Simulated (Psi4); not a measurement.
# UMP2/cc-pVTZ run of SiH3 (silyl radical), part 2 of 2

Psi4 1.11.

### 3 The singlet cation

File run.py:

```python
import psi4

psi4.set_memory(1600000000)
psi4.set_num_threads(1)
psi4.set_output_file('run.log', False)

geom = psi4.geometry("""
1 1
Si     0.293780    -0.026900    -0.164030
H      0.559150     0.665300     1.123900
H     -0.224040    -1.401650     0.060130
H     -0.628890     0.763250    -1.019990
symmetry c1
no_reorient
no_com
""")

psi4.set_options({
    'basis': 'cc-pVTZ',
    'puream': True,
    'e_convergence': 1e-09,
    'd_convergence': 1e-08,
    'scf_type': 'pk',
    'num_frozen_docc': 5,
    'mp2_type': 'conv',
})

result = psi4.energy('mp2')
print(f'total energy {result:.8f} hartree = {result * 27.211386:.5f} eV')
```

Command:

```
$ python run.py
```

run.log:

```text
h
    h
    h

    -----------------------------------------------------------------------

    Memory:     1.5 GiB
    Threads:    1
                ecpint, einsums, f̶o̶r̶t̶e̶, gauxc, gcp, g̶d̶m̶a̶, geometric, g̶p̶u̶_̶d̶f̶c̶c̶,
                i̶n̶t̶e̶g̶r̶a̶t̶o̶r̶x̶x̶, i̶p̶i̶, libefp, m̶d̶i̶, m̶p̶2̶d̶, m̶r̶c̶c̶, ooo,
                o̶p̶e̶n̶f̶e̶r̶m̶i̶o̶n̶p̶s̶i̶4̶, pcmsolver, p̶s̶i̶4̶f̶o̶c̶k̶c̶i̶, p̶s̶i̶x̶a̶s̶,
                p̶y̶e̶i̶n̶s̶u̶m̶s̶, r̶e̶s̶p̶, s̶i̶m̶i̶n̶t̶, s̶n̶s̶m̶p̶2̶,
                v̶2̶r̶d̶m̶_̶c̶a̶s̶s̶c̶f̶

   => Loading Basis Set <=

    Name: CC-PVTZ
    Role: ORBITAL
    Keyword: BASIS

         ---------------------------------------------------------
                                   SCF
                              RHF Reference
                        1 Threads,   1525 MiB Core
         ---------------------------------------------------------

  ==> Geometry <==

    Molecular point group: c1
    Full point group: C1

    Geometry (in Angstrom), charge = 1, multiplicity = 1:

       Center              X                  Y                   Z               Mass
    ------------   -----------------  -----------------  -----------------  -----------------
         SI           0.293780000000    -0.026900000000    -0.164030000000    27.976926534650
         H            0.559150000000     0.665300000000     1.123900000000     1.007825032230
         H           -0.224040000000    -1.401650000000     0.060130000000     1.007825032230
         H           -0.628890000000     0.763250000000    -1.019990000000     1.007825032230

  Running in c1 symmetry.

  Rotational constants: A =      2.77977  B =      2.69376  C =      2.69374 [cm^-1]
  Rotational constants: A =  83335.43850  B =  80756.83781  C =  80756.22354 [MHz]
  Nuclear repulsion =   15.603296005737016

  Charge       = 1
  Multiplicity = 1
  Electrons    = 16
  Nalpha       = 8
  Nbeta        = 8

  ==> Algorithm <==

  SCF Algorithm Type is PK.
  DIIS enabled.
  MOM disabled.
  Fractional occupation disabled.
  Guess Type is SAD.
  Energy threshold   = 1.00e-09
  Density threshold  = 1.00e-08
  Integral threshold = 1.00e-12

  ==> Primary Basis <==

  Basis Set: CC-PVTZ
    Blend: CC-PVTZ
    Number of shells: 30
    Number of basis functions: 76
    Number of Cartesian functions: 84
    Spherical Harmonics?: true
    Max angular momentum: 3

  ==> Integral Setup <==

  Using in-core PK algorithm.
   Calculation information:
      Number of atoms:                   4
      Number of AO shells:              30
      Number of primitives:             84
      Number of atomic orbitals:        84
      Number of basis functions:        76

      Integral cutoff                 1.00e-12
      Number of threads:                 1

  Performing in-core PK
  Using 8564402 doubles for integral storage.
  We computed 108345 shell quartets total.
  Whereas there are 108345 unique shell quartets.

  ==> DiskJK: Disk-Based J/K Matrices <==

    J tasked:                  Yes
    K tasked:                  Yes
    wK tasked:                  No
    Memory [MiB]:             1144
    Schwarz Cutoff:          1E-12

  Minimum eigenvalue in the overlap matrix is 3.0691464920E-03.
  Reciprocal condition number of the overlap matrix is 6.3664816532E-04.
    Using symmetric orthogonalization.

  ==> Pre-Iterations <==

  SCF Guess: Superposition of Atomic Densities via on-the-fly atomic UHF (no occupation information).

   -------------------------
    Irrep   Nso     Nmo
   -------------------------
     A         76      76
   -------------------------
    Total      76      76
   -------------------------

  ==> Iterations <==

                        Total Energy        Delta E     RMS |[F,P]|

   @RHF iter SAD:  -290.10681439171833   -2.90107e+02   0.00000e+00
   @RHF iter   1:  -290.29180129195595   -1.84987e-01   2.46545e-03 DIIS/ADIIS
   @RHF iter   2:  -290.32834003718278   -3.65387e-02   4.99599e-04 DIIS/ADIIS
   @RHF iter   3:  -290.33021450448859   -1.87447e-03   1.27205e-04 DIIS/ADIIS
   @RHF iter   4:  -290.33035714487448   -1.42640e-04   3.00557e-05 DIIS
   @RHF iter   5:  -290.33036499438765   -7.84951e-06   6.82776e-06 DIIS
   @RHF iter   6:  -290.33036541145367   -4.17066e-07   5.38793e-07 DIIS
   @RHF iter   7:  -290.33036541392971   -2.47604e-09   7.83772e-08 DIIS
   @RHF iter   8:  -290.33036541398474   -5.50244e-11   1.27643e-08 DIIS
   @RHF iter   9:  -290.33036541398570   -9.66338e-13   1.94760e-09 DIIS
  Energy and wave function converged.

  ==> Post-Iterations <==

    Orbital Energies [Eh]
    ---------------------

    Doubly Occupied:

       1A    -69.127066     2A     -6.470228     3A     -4.575928
       4A     -4.573208     5A     -4.573208     6A     -0.982663
       7A     -0.758313     8A     -0.758311

    Virtual:

       9A     -0.283258    10A     -0.077396    11A     -0.077394
      12A     -0.053802    13A      0.043972    14A      0.078932
      15A      0.078933    16A      0.089578    17A      0.089579
      18A      0.134336    19A      0.212975    20A      0.212976
      21A      0.234668    22A      0.317475    23A      0.483408
      24A      0.483409    25A      0.588164    26A      0.644351
      27A      0.644352    28A      0.752593    29A      0.835076
      30A      0.835077    31A      0.878516    32A      0.878517
      33A      0.888861    34A      0.965748    35A      0.965750
      36A      1.063778    37A      1.176079    38A      1.180564
      39A      1.180569    40A      1.297031    41A      1.297034
      42A      1.325503    43A      1.360480    44A      1.527645
      45A      1.527646    46A      2.141494    47A      2.347353
      48A      2.347357    49A      2.525678    50A      2.847689
      51A      2.847699    52A      3.169920    53A      3.211028
      54A      3.211030    55A      3.362227    56A      3.367160
      57A      3.367161    58A      3.452577    59A      3.561206
      60A      3.561215    61A      3.601945    62A      3.603620
      63A      3.603623    64A      3.724333    65A      3.917866
      66A      3.917866    67A      3.966298    68A      3.997240
      69A      4.030942    70A      4.030943    71A      4.134557
      72A      4.208550    73A      4.208557    74A      4.673995
      75A      4.673999    76A      4.974822

    Final Occupation by Irrep:
              A
    DOCC [     8 ]
    NA   [     8 ]
    NB   [     8 ]

  @RHF Final Energy:  -290.33036541398570

   => Energetics <=

    Nuclear Repulsion Energy =             15.6032960057370165
    One-Electron Energy =                -428.2294745916883016
    Two-Electron Energy =                 122.2958131719655910
    Total Energy =                       -290.3303654139856462

Computation Completed

Properties will be evaluated at   0.000000,   0.000000,   0.000000 [a0]

Properties computed using the SCF density matrix

 Multipole Moments:

 ------------------------------------------------------------------------------------
     Multipole            Electronic (a.u.)      Nuclear  (a.u.)        Total (a.u.)
 ------------------------------------------------------------------------------------

 L = 1.  Multiply by 2.5417464519 to convert [e a0] to [Debye]
 Dipole X            :         -6.3560501            7.2171286            0.8610785
 Dipole Y            :          0.5819922           -0.6608372           -0.0788450
 Dipole Z            :          3.5488328           -4.0296142           -0.4807814
 Magnitude           :                                                    0.9893551

 ------------------------------------------------------------------------------------

	total time  =          1 seconds =       0.02 minutes
 MINTS: Wrapper to libmints.

   Calculation information:
      Number of threads:                 1
      Number of atoms:                   4
      Number of AO shells:              30
      Number of SO shells:              30
      Number of primitives:             84
      Number of atomic orbitals:        84
      Number of basis functions:        76

      Number of irreps:                  1
      Integral cutoff                 1.00e-12
      Number of functions per irrep: [  76 ]

 OEINTS: Overlap, kinetic, potential, dipole, and quadrupole integrals
         stored in file 35.

      Computing two-electron integrals...done
      Computed 4108811 non-zero two-electron integrals.
        Stored in file 33.

  Module OCC Options:
  ----------------------------------------------------------------------------
  ACTIVE                        => (empty)
  BASIS_RELATIVISTIC            => (empty)
  BENCH                         => (empty)
  CACHELEVEL                    => (empty)
  CCL_ENERGY                    => (empty)
  CC_MAXITER                    => (empty)
  CC_TYPE                       => (empty)
  CEPA_OS_SCALE                 => (empty)
  CEPA_SOS_SCALE                => (empty)
  CEPA_SS_SCALE                 => (empty)
  CEPA_TYPE                     => (empty)
  CI_TYPE                       => (empty)
  CUBEPROP_BASIS_FUNCTIONS      => (empty)
  CUBEPROP_FILEPATH             => (empty)
  CUBEPROP_ISOCONTOUR_THRESHOLD => (empty)
  CUBEPROP_ORBITALS             => (empty)
  CUBEPROP_TASKS                => (empty)
  CUBIC_BASIS_TOLERANCE         => (empty)
  CUBIC_BLOCK_MAX_POINTS        => (empty)
  CUBIC_GRID_OVERAGE            => (empty)
  CUBIC_GRID_SPACING            => (empty)
  CUTOFF                        => (empty)
  DDX                           => (empty)
  DEBUG                         => (empty)
  DERTYPE                       => (empty)
  DF_BASIS_CC                   => (empty)
  DIE_IF_NOT_CONVERGED          => (empty)
  DIIS_MAX_VECS                 => (empty)
  DIIS_MIN_VECS                 => (empty)
  DKH_ORDER                     => (empty)
  DOCC                          => (empty)
  DO_DIIS                       => (empty)
  DO_LEVEL_SHIFT                => (empty)
  DO_SCS                        => (empty)
  DO_SOS                        => (empty)
  E3_SCALE                      => (empty)
  EA_POLES                      => (empty)
  EKT_EA                        => (empty)
  EKT_IP                        => (empty)
  EP_EA_POLES                   => (empty)
  EP_IP_POLES                   => (empty)
  EP_MAXITER                    => (empty)
  EXTERNAL_POTENTIAL_SYMMETRY   => (empty)
  E_CONVERGENCE                 => 1e-09           !
  FREEZE_CORE                   => (empty)
  FREEZE_CORE_POLICY            => (empty)
  FROZEN_DOCC                   => (empty)
  FROZEN_UOCC                   => (empty)
  INTEGRAL_PACKAGE              => (empty)
  IP_POLES                      => (empty)
  LEVEL_SHIFT                   => (empty)
  LITERAL_CFOUR                 => (empty)
  LS_THC_BASIS_TOLERANCE        => (empty)
  LS_THC_DF                     => (empty)
  LS_THC_PRUNING_SCHEME         => (empty)
  LS_THC_RADIAL_POINTS          => (empty)
  LS_THC_SPHERICAL_POINTS       => (empty)
  LS_THC_S_EPSILON              => (empty)
  LS_THC_WEIGHTS_TOLERANCE      => (empty)
  MAT_NUM_COLUMN_PRINT          => (empty)
  MAX_MOGRAD_CONVERGENCE        => (empty)
  MAX_RADIAL_MOMENT             => (empty)
  MBIS_D_CONVERGENCE            => (empty)
  MBIS_MAXITER                  => (empty)
  MBIS_PRUNING_SCHEME           => (empty)
  MBIS_RADIAL_POINTS            => (empty)
  MBIS_SPHERICAL_POINTS         => (empty)
  MOGRAD_DAMPING                => (empty)
  MOLDEN_WITH_VIRTUAL           => (empty)
  MO_MAXITER                    => (empty)
  MO_READ                       => (empty)
  MO_STEP_MAX                   => (empty)
  MO_WRITE                      => (empty)
  MP2_OS_SCALE                  => (empty)
  MP2_SOS_SCALE                 => (empty)
  MP2_SOS_SCALE2                => (empty)
  MP2_SS_SCALE                  => (empty)
  MP2_TYPE                      => CONV            !
  MP_TYPE                       => (empty)
  NAT_ORBS                      => (empty)
  NUM_FROZEN_DOCC               => 5               !
  NUM_FROZEN_UOCC               => (empty)
  NUM_GPUS                      => (empty)
  OCC_ORBS_PRINT                => (empty)
  OEPROP                        => (empty)
  OPT_METHOD                    => (empty)
  ORBITAL_OPTIMIZER_PACKAGE     => (empty)
  ORB_OPT                       => FALSE           !
  ORB_RESP_SOLVER               => (empty)
  ORTH_TYPE                     => (empty)
  OS_SCALE                      => (empty)
  PARENT_SYMMETRY               => (empty)
  PCG_BETA_TYPE                 => (empty)
  PCG_CONVERGENCE               => (empty)
  PCG_MAXITER                   => (empty)
  PCM                           => (empty)
  PE                            => (empty)
  PRINT                         => (empty)
  PRINT_NOONS                   => (empty)
  PROPERTIES                    => (empty)
  PROPERTIES_ORIGIN             => (empty)
  PUREAM                        => TRUE            !
  QC_MODULE                     => (empty)
  RAS1                          => (empty)
  RAS2                          => (empty)
  RAS3                          => (empty)
  RAS4                          => (empty)
  RELATIVISTIC                  => (empty)
  RELAXED                       => (empty)
  REMP_A                        => (empty)
  RESTRICTED_DOCC               => (empty)
  RESTRICTED_UOCC               => (empty)
  RMS_MOGRAD_CONVERGENCE        => (empty)
  R_CONVERGENCE                 => (empty)
  SCF_TYPE                      => PK              !
  SCREENING                     => (empty)
  SCS_TYPE                      => (empty)
  SOCC                          => (empty)
  SOS_TYPE                      => (empty)
  SPIN_SCALE_TYPE               => NONE            !
  SS_SCALE                      => (empty)
  SYMMETRIZE                    => (empty)
  TPDM_ABCD_TYPE                => (empty)
  WFN                           => (empty)
  WFN_TYPE                      => OMP2            !
  WRITER_FILE_LABEL             => (empty)
  ZORA_BASIS_TOLERANCE          => (empty)
  ZORA_NR_DEBUG                 => (empty)
  ZORA_PRUNING_SCHEME           => (empty)
  ZORA_RADIAL_POINTS            => (empty)
  ZORA_SPHERICAL_POINTS         => (empty)

 ==============================================================================
 ==============================================================================
 ==============================================================================

                             MP2

 ==============================================================================
 ==============================================================================
 ==============================================================================

	MO spaces per irreps...

	IRREP   FC    OCC   VIR  FV
	==============================
	   A     5     3    68    0
	==============================

	Memory is   1600 MB
	Cost of iabc is     16 MB
	Cost of abcd is    160 MB
	Switching to the incore algorithm for iabc..
	Switching to the incore algorithm for abcd..

	Computing MP2 energy using SCF MOs (Canonical MP2)...
	==============================================================================
	Nuclear Repulsion Energy (a.u.)    :    15.60329600573702
	SCF Energy (a.u.)                  :  -290.33036541398570
	REF Energy (a.u.)                  :  -290.33036541398570
	Alpha-Alpha Contribution (a.u.)    :    -0.00397512871139
	Alpha-Beta Contribution (a.u.)     :    -0.09734235850616
	Beta-Beta Contribution (a.u.)      :    -0.00397512871139
	Scaled_SS Correlation Energy (a.u.):    -0.00265008580759
	Scaled_OS Correlation Energy (a.u.):    -0.11681083020739
	SCS-MP2 Total Energy (a.u.)        :  -290.44982633000063
	SOS-MP2 Total Energy (a.u.)        :  -290.44717624419309
	SCSN-MP2 Total Energy (a.u.)       :  -290.34435786704984
	SCS-MP2-VDW Total Energy (a.u.)    :  -290.45893876158499
	SOS-PI-MP2 Total Energy (a.u.)     :  -290.46664471589435
	MP2 Correlation Energy (a.u.)      :    -0.10529261592893
	MP2 Total Energy (a.u.)            :  -290.43565802991463
	==============================================================================

	total time  =          0 seconds =       0.00 minutes
```

The script printed:

```text
total energy -290.43565803 hartree = -7903.15680 eV
```

It took 3.3 s on 1 thread of Intel Xeon 6975P-C (Granite Rapids), shared host; peak memory 0.44 GiB.

### 4 Outcome

The summary covers parts 1 to 2.

Level: UMP2/cc-pVTZ, 5 core orbitals frozen.

| quantity | value |
| --- | --- |
| doublet SiH3: total energy | -290.75680 Eh |
| doublet SiH3: HOMO energy (Hartree–Fock orbitals) (highest over α and β) | -9.18 eV |
| doublet SiH3: LUMO energy (Hartree–Fock orbitals) (lowest over α and β) | 1.24 eV |
| doublet SiH3: correlation energy (5 core orbitals frozen) | -116.5 mEh |
| doublet SiH3: ⟨S²⟩ of the reference determinant | 0.755 |
| singlet cation: total energy | -290.43566 Eh |
| singlet cation: HOMO energy (Hartree–Fock orbitals) | -20.63 eV |
| singlet cation: LUMO energy (Hartree–Fock orbitals) | -7.71 eV |
| singlet cation: HOMO–LUMO gap (Hartree–Fock orbitals) | 12.93 eV |
| singlet cation: correlation energy (5 core orbitals frozen) | -105.3 mEh |
| vertical ionisation energy (to the singlet cation) | 8.739 eV |

Removing an electron at fixed nuclei costs 8.74 eV (202 kcal/mol). 
